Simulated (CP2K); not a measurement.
# Pade/SZV-MOLOPT-SR-GTH (core potential) run of InCl (SMILES [Cl][In])

Aim: the vertical ionisation energy of InCl at Pade/SZV-MOLOPT-SR-GTH (core potential), from 2 runs. 

The results are computed with CP2K 2026.2.

9 further runs of the same task are left out: 7 that didn't finish, 2 set aside as unsound or not needed.

**Experimental background.**

These values, all taken from reference works, describe free InCl in the gas phase, not solid indium(I) chloride. In the ¹Σ ground state the bond length is 2.4012 Å [4]. Microwave spectroscopy gives Bₑ = 0.1090580 cm⁻¹ for ¹¹⁵In³⁵Cl in the X ¹Σ⁺ state [3], which corresponds to the same bond length. The harmonic wavenumber ωₑ of that state, from electronic band spectra, is 317.4 cm⁻¹ [3], to be compared with a computed harmonic value. In the excited A ³Π₀⁺ state the bond is shorter and stiffer: band spectra give rₑ = 2.333 Å, Bₑ = 0.1155 cm⁻¹ and ωₑ = 340.3 cm⁻¹ [3].

The dissociation energy D₀ of ¹¹⁵In³⁵Cl is given as 428 kJ/mol [1] and, from thermochemical data with spectroscopic evidence, as 4.44 eV [3], which is the same energy in other units. Another compilation gives 435 kJ/mol for the bond strength [2]. The difference of 7 kJ/mol is smaller than the effect of spin-orbit coupling, which lowers the separated atoms, chiefly indium, more than the molecule. A calculation that omits it overestimates the dissociation energy by roughly 20 kJ/mol (0.2 eV), before any other error.

The first ionisation energy is listed as 9.51 eV, a value that its source marks as less certain [6], while photoelectron spectroscopy gives a vertical value of 9.75 eV [3]. The latter is the one to set beside an energy difference computed at the geometry of the neutral molecule. In the ultraviolet, molecular absorption spectrometry uses a wavelength of 267.2 nm [5].

Microwave spectroscopy gives nuclear quadrupole coupling constants e²Qq of −657 MHz at indium and −13.7 MHz at chlorine [7]. A second compilation lists 657.48 MHz for ¹¹⁵In [8], which matches the microwave result in magnitude but not in sign, and is best read as a magnitude. The chlorine coupling is far weaker than in a free chlorine atom, as expected for a strongly ionic bond.

Sources

[1] a printed reference work, on Group 13 diatomic hydrides and halides
[2] a printed reference work, on melting points, boiling points and bond dissociation energies
[3] a printed reference work, on spectroscopic constants of diatomic indium halides
[4] a printed reference work, on bond properties of heteronuclear diatomic molecules
[5] a printed reference work, on molecular absorption spectrometry of diatomic metal halides
[6] a printed reference work, on gas-phase ionization energies and ion thermochemistry of chlorine compounds
[7] a printed reference work, on nuclear quadrupole coupling in group III compounds
[8] a printed reference work, on nuclear quadrupole resonance data for metal compounds

The runs below aren't set against these values.

## (1) The structure to begin with

InCl has 2 atoms, charge 0, and is taken as a singlet. As SMILES, `[Cl][In]`. The shape is that of a PBE0-D4/def2-TZVP optimisation.

Bond lengths: Cl1–In2 2.414 Å.

## (2) A single-point energy at Pade/SZV-MOLOPT-SR-GTH (core potential)

job.inp reads:

```
&GLOBAL
  PROJECT job
  RUN_TYPE ENERGY
  PRINT_LEVEL MEDIUM
&END GLOBAL
&FORCE_EVAL
  METHOD QS
  &DFT
    BASIS_SET_FILE_NAME BASIS_MOLOPT
    POTENTIAL_FILE_NAME GTH_POTENTIALS
    &QS
      METHOD GPW
      EPS_DEFAULT 1.0E-10
    &END QS
    &MGRID
      CUTOFF 400
      REL_CUTOFF 50
      NGRIDS 4
    &END MGRID
    &POISSON
      PERIODIC NONE
      POISSON_SOLVER MULTIPOLE
    &END POISSON
    &SCF
      SCF_GUESS ATOMIC
      EPS_SCF 1.0E-06
      MAX_SCF 40
      &OT
        MINIMIZER DIIS
        PRECONDITIONER FULL_ALL
      &END OT
      &OUTER_SCF
        EPS_SCF 1.0E-06
        MAX_SCF 10
      &END OUTER_SCF
    &END SCF
    &XC
      &XC_FUNCTIONAL PADE
      &END XC_FUNCTIONAL
    &END XC
    &PRINT
      &MOMENTS
        PERIODIC F
        REFERENCE COM
        MAX_MOMENT 1
      &END MOMENTS
      &MO_CUBES
        NLUMO 3
        NHOMO -1
        WRITE_CUBE F
      &END MO_CUBES
      &HIRSHFELD OFF
      &END HIRSHFELD
    &END PRINT
  &END DFT
  &SUBSYS
    &CELL
      ABC 7 7 9.4
      PERIODIC NONE
    &END CELL
    &COORD
      Cl     0.000000     0.000000    -0.013930
      In     0.000000     0.000000     2.399590
    &END COORD
    &TOPOLOGY
      &CENTER_COORDINATES
      &END CENTER_COORDINATES
    &END TOPOLOGY
    &KIND Cl
      BASIS_SET SZV-MOLOPT-SR-GTH-q7
      POTENTIAL GTH-PADE-q7
    &END KIND
    &KIND In
      BASIS_SET SZV-MOLOPT-SR-GTH-q13
      POTENTIAL GTH-PADE-q13
    &END KIND
  &END SUBSYS
&END FORCE_EVAL
```

Run with:

```console
$ OMP_NUM_THREADS=1 cp2k.psmp job.inp > job.out
```

Log:

```text
CP2K| version string:                                       CP2K version 2026.2
[...]
 GLOBAL| Method name                                                        CP2K
[...]
 GLOBAL| Run type                                                         ENERGY
[...]
 DFT| Spin restricted Kohn-Sham (RKS) calculation                            RKS
 DFT| Multiplicity                                                             1
[...]
 DFT| Charge                                                                   0
[...]
 FUNCTIONAL| PADE:
 QS| Method:                                                                 GPW
[...]
 QS| Density cutoff [a.u.]:                                                200.0
[...]
 QS| Relative density cutoff [a.u.]:                                        25.0
[...]
                             - Atoms:                                          2
[...]
                             - Spherical basis functions:                     13
[...]
 Number of electrons:                                                         20
[...]
     1 OT DIIS     0.15E+00    0.2     0.22695842       -70.7343125189 -7.07E+01
[...]
    16 OT DIIS     0.15E+00    0.2     0.00000045       -71.3170818268 -2.72E-11
  *** SCF run converged in    16 steps ***
[...]
  Overlap energy of the core charge distribution:               0.00000000019947
  Self energy of the core charge distribution:               -123.66474857054595
  Core Hamiltonian energy:                                     36.00276423534298
  Hartree energy:                                              26.49984620303194
  Exchange-correlation energy:                                -10.15494369482140
  Total energy:                                               -71.31708182679297
[...]
                     Mulliken Population Analysis
 #  Atom  Element  Kind  Atomic population                           Net charge
       1     Cl       1          7.307461                             -0.307461
       2     In       2         12.692539                              0.307461
 # Total charge                             20.000000                  0.000000
[...]
  Dipole moment [Debye]
    X=  0.1823353E-05 Y=  0.2940108E-06 Z=  0.2311188E+01  Total=      2.3111877
[...]
 HOMO - LUMO gap [eV] :    3.567539
 ENERGY| Total FORCE_EVAL ( QS ) energy [hartree]            -71.317081826792972
[...]
```

Wall time 4.2 s (1 thread of Arm Neoverse V1, shared host); peak memory 0.45 GiB.

## (3) The doublet cation, same level

molecule.xyz reads:

```xyz
2

Cl     0.000000     0.000000    -0.013930
In     0.000000     0.000000     2.399590
```

qs.inp reads:

```
&GLOBAL
 PROJECT qs
 RUN_TYPE ENERGY
 PRINT_LEVEL MEDIUM
&END

&FORCE_EVAL
 METHOD QS
 &DFT
  BASIS_SET_FILE_NAME BASIS_MOLOPT
  POTENTIAL_FILE_NAME GTH_POTENTIALS
  CHARGE 1
  MULTIPLICITY 2
  UKS T
  &QS
   METHOD GPW
   EPS_DEFAULT 1.0E-10
  &END
  # plane-wave cutoff in Ry
  &MGRID
   CUTOFF 400
   REL_CUTOFF 50
   NGRIDS 4
  &END
  # isolated system
  &POISSON
   PERIODIC NONE
   POISSON_SOLVER MULTIPOLE
  &END
  &SCF
   SCF_GUESS ATOMIC
   EPS_SCF 1.0E-06
   MAX_SCF 40
   &OT
    MINIMIZER DIIS
    PRECONDITIONER FULL_ALL
   &END
   &OUTER_SCF
    EPS_SCF 1.0E-06
    MAX_SCF 10
   &END
  &END
  # exchange and correlation
  &XC
   &XC_FUNCTIONAL PADE
   &END
  &END
  &PRINT
   &MOMENTS
    PERIODIC F
    REFERENCE COM
    MAX_MOMENT 1
   &END
   &MO_CUBES
    NLUMO 1
    NHOMO -1
    WRITE_CUBE F
   &END
   &HIRSHFELD OFF
   &END
  &END
 &END
 # structure
 &SUBSYS
  &CELL
   ABC 7 7 9.4
   PERIODIC NONE
  &END
  &TOPOLOGY
   COORD_FILE_NAME molecule.xyz
   COORD_FILE_FORMAT XYZ
   &CENTER_COORDINATES
   &END
  &END
  &KIND Cl
   BASIS_SET SZV-MOLOPT-SR-GTH-q7
   POTENTIAL GTH-PADE-q7
  &END
  &KIND In
   BASIS_SET SZV-MOLOPT-SR-GTH-q13
   POTENTIAL GTH-PADE-q13
  &END
 &END
&END
```

Run with:

```console
$ OMP_NUM_THREADS=1 cp2k.psmp -i qs.inp -o qs.out
```

Log:

```text
CP2K| version string:                                       CP2K version 2026.2
[...]
 GLOBAL| Method name                                                        CP2K
[...]
 GLOBAL| Run type                                                         ENERGY
[...]
 DFT| Spin unrestricted (spin-polarized) Kohn-Sham calculation               UKS
 DFT| Multiplicity                                                             2
[...]
 DFT| Charge                                                                   1
[...]
 FUNCTIONAL| PADE:
 QS| Method:                                                                 GPW
[...]
 QS| Density cutoff [a.u.]:                                                200.0
[...]
 QS| Relative density cutoff [a.u.]:                                        25.0
[...]
                             - Atoms:                                          2
[...]
                             - Spherical basis functions:                     13
[...]
 Number of electrons:                                                         10
[...]
     1 OT DIIS     0.15E+00    0.4     0.14902535       -70.3300557308 -7.03E+01
[...]
    24 OT DIIS     0.15E+00    0.5     0.00000085       -70.9695321126 -3.35E-10
  *** SCF run converged in    24 steps ***
[...]
  Overlap energy of the core charge distribution:               0.00000000019947
  Self energy of the core charge distribution:               -123.66474857054595
  Core Hamiltonian energy:                                     35.28894100503022
  Hartree energy:                                              27.17391849098368
  Exchange-correlation energy:                                 -9.76764303822000
  Total energy:                                               -70.96953211255259
[...]
                     Mulliken Population Analysis
 #  Atom  Element  Kind  Atomic population (alpha,beta) Net charge  Spin moment
       1     Cl       1         3.749763     3.229130     0.021107     0.520633
       2     In       2         6.250237     5.770870     0.978893     0.479367
 # Total charge and spin       10.000000     9.000000     1.000000     1.000000
[...]
  Dipole moment [Debye]
    X= -0.5531259E-04 Y=  0.1015791E-04 Z=  0.2455800E+01  Total=      2.4558003
[...]
 HOMO - LUMO gap [eV] :    0.345133
 ENERGY| Total FORCE_EVAL ( QS ) energy [hartree]            -70.969532112552585
[...]
```

Run time: 12 s. Hardware: 1 thread of Arm Neoverse V1, shared host; peak memory 0.48 GiB.

## (4) What came out

At Pade/SZV-MOLOPT-SR-GTH (core potential):

```
                                          quantity         value
                        singlet InCl: total energy  -71.31708 Eh
                       singlet InCl: dipole moment        2.31 D
                         singlet InCl: HOMO energy      -5.66 eV
                         singlet InCl: LUMO energy      -2.09 eV
                       singlet InCl: HOMO–LUMO gap       3.57 eV
                      doublet cation: total energy  -70.96953 Eh
doublet cation: HOMO energy (highest over α and β)     -13.56 eV
 doublet cation: LUMO energy (lowest over α and β)     -13.21 eV
                              doublet cation: ⟨S²⟩         0.751
vertical ionisation energy (to the doublet cation)      9.457 eV
```

**Reading.** The vertical ionisation energy comes to 9.46 eV (912 kJ/mol). The negative HOMO energy of the first species, 5.66 eV, lies 3.80 eV below that difference. In a minimal basis such a difference can be off by several eV, whatever the method.
